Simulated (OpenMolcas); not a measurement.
# BLYP/6-31G (RICD fitting, fitting threshold 0.001) run of GeO (SMILES [O]=[Ge])

What is the vertical ionisation energy of GeO at BLYP/6-31G (RICD fitting, fitting threshold 0.001)? 

The results are computed with OpenMolcas 26.06.

**What is known from experiment.**

Germanium monoxide is a closed-shell diatomic with ten valence electrons, isovalent with CO and SiO, and it has a short, strong and polar multiple bond.

The equilibrium Ge–O distance in the X ¹Σ⁺ ground state, compiled from spectroscopy, is 1.625 Å [2]. Two other reference works give 1.651 Å [3] and 1.650 Å [4] for the gaseous molecule. These are old values, too long by about 0.03 Å, and the shorter distance is the one to set beside a computed equilibrium geometry.

The harmonic wavenumber ωₑ of the ground state is 986.49 cm⁻¹, also a compiled spectroscopic value [2]. The observed stretching fundamental of ⁷⁴Ge¹⁶O in an inert gas matrix is 973 cm⁻¹ [5]. The two are different quantities: anharmonicity lowers the fundamental by roughly 9 cm⁻¹, and the matrix can shift it further. A harmonic calculation therefore belongs beside ωₑ.

For the strength of the bond, reference works give 669 kJ/mol [6] and, in an older compilation, a dissociation energy of 6.89 eV [7]; on a common scale they differ by about 4 kJ/mol. Both are somewhat higher than the later accepted value of roughly 660 kJ/mol. The polarity of the bond appears in a total dipole moment of 3.282 D for the gaseous molecule [1].

The compiled standard entropy of the gas, 219.91 J/(mol K) [8], is an old value, lower than later tables by about 4 J/(mol K).

Sources

[1] a printed reference work, on electric dipole moments of small molecules
[2] a printed reference work, on spectroscopic constants of ground-state diatomic molecules
[3] a printed reference work, on bond energies and lengths of gaseous monoxides
[4] a printed reference work, on bond properties of heteronuclear diatomic molecules
[5] a printed reference work, on vibrational frequencies of diatomic molecules and radicals
[6] a printed reference work, on melting points, boiling points and bond dissociation energies
[7] a printed reference work, on electron affinities and diatomic molecule dissociation energies
[8] a printed reference work, on germanium electrode potentials and thermodynamic data

The runs below aren't set against these values.

## 1. The molecule

The species is GeO (2 atoms), meant as a singlet with charge 0. SMILES: `[O]=[Ge]`. Geometry: relaxed at PBE0-D4/def2-TZVP.

Bond lengths: O1–Ge2 1.623 Å.

## 2. The energy at BLYP/6-31G (RICD fitting, fitting threshold 0.001)

job.inp reads:

```
&GATEWAY
  BASLIB=$CurrDir
  COORD
  2
  bohr
  O      0.00000000     0.00000000    -0.04353929
  Ge     0.00000000     0.00000000     3.02267363
  BASIS=6-31G
  GROUP=NoSym
  RICD
  ACD
  CDTHRESHOLD=0.001

&SEWARD

&SCF
  KSDFT=BLYP
  PRORBITALS=0
```

The basis set 6-31G is read from a file made from the Basis Set Exchange's data (not shown).

Run with:

```bash
$ export MOLCAS_MEM=1860
$ pymolcas job.inp > job.log
```

What it wrote (excerpt; [...] marks lines left out):

```text
--- Start Module: gateway ---
[...]
--- Stop Module: gateway /rc=_RC_ALL_IS_WELL_ ---
--- Start Module: seward ---
[...]
      Basis functions           36
--- Stop Module: seward /rc=_RC_ALL_IS_WELL_ ---
--- Start Module: scf ---
[...]
       Convergence after  12 Iterations
[...]
::    Total KS-DFT energy                           -2151.9155376124
[...]
      Total spin, S                                     0.0000000000
[...]
      Total electronic charge=   40.000000
      Total            charge=   -0.000000
[...]
      Dipole Moment (debye):
      Origin of the operator (angstrom)=    0.0000    0.0000    1.3109
                   X= -1.8292E-15               Y= -1.4168E-14               Z=  2.7750E+00           Total=  2.7750E+00
      Quadrupole Moment (debye*angstrom):
[...]
--- Stop Module: scf /rc=_RC_ALL_IS_WELL_ ---
[...]
```

Run time: 2.4 s. Hardware: 1 thread of Arm Neoverse V2, shared host; peak memory 0.091 GiB.

## 3. The doublet cation, same level

job.input reads:

```
&GATEWAY
  BasLib=$CurrDir
  Coord
  2
  bohr
  O      0.00000000     0.00000000    -0.04353929
  Ge     0.00000000     0.00000000     3.02267363
  Basis=6-31G
  Group=NoSym
  RICD
  aCD
  CDThreshold=0.001

&SEWARD

&SCF
  UHF
  Charge=1
  Spin=2
  KSDFT=BLYP
  PrOrbitals=0
```

The basis set 6-31G is read from a file made from the Basis Set Exchange's data (not shown).

Run with:

```bash
$ export MOLCAS_MEM=1860
$ pymolcas job.input > job.log
```

What it wrote (excerpt; [...] marks lines left out):

```text
--- Start Module: gateway ---
[...]
--- Stop Module: gateway /rc=_RC_ALL_IS_WELL_ ---
--- Start Module: seward ---
[...]
      Basis functions           36
--- Stop Module: seward /rc=_RC_ALL_IS_WELL_ ---
--- Start Module: scf ---
[...]
       Convergence after  17 Iterations
[...]
::    Total KS-DFT energy                           -2151.5176651736
[...]
      Total spin, S                                     0.5021214916
[...]
      Total electronic charge=   39.000000
      Total            charge=    1.000000
[...]
      Dipole Moment (debye):
      Origin of the operator (angstrom)=    0.0000    0.0000    1.3109
                   X= -3.0455E-16               Y=  1.2016E-15               Z=  2.7785E+00           Total=  2.7785E+00
      Center of Charge (angstrom)
[...]
--- Stop Module: scf /rc=_RC_ALL_IS_WELL_ ---
[...]
```

Wall time 3.3 s (1 thread of Arm Neoverse V2, shared host); peak memory 0.091 GiB.

## 4. Outcome

At BLYP/6-31G (RICD fitting, fitting threshold 0.001):

| quantity | value |
| --- | --- |
| singlet GeO: total energy | -2151.91554 Eh |
| singlet GeO: dipole moment | 2.77 D |
| singlet GeO: HOMO energy | -6.90 eV |
| singlet GeO: LUMO energy | -2.60 eV |
| singlet GeO: HOMO–LUMO gap | 4.29 eV |
| doublet cation: total energy | -2151.51767 Eh |
| doublet cation: HOMO energy (highest over α and β) | -15.63 eV |
| doublet cation: LUMO energy (lowest over α and β) | -14.81 eV |
| doublet cation: ⟨S²⟩ | 0.754 |
| vertical ionisation energy (to the doublet cation) | 10.827 eV |

The vertical ionisation energy comes to 10.83 eV (250 kcal/mol). The negative HOMO energy of the first species, 6.90 eV, lies 3.93 eV below that difference.
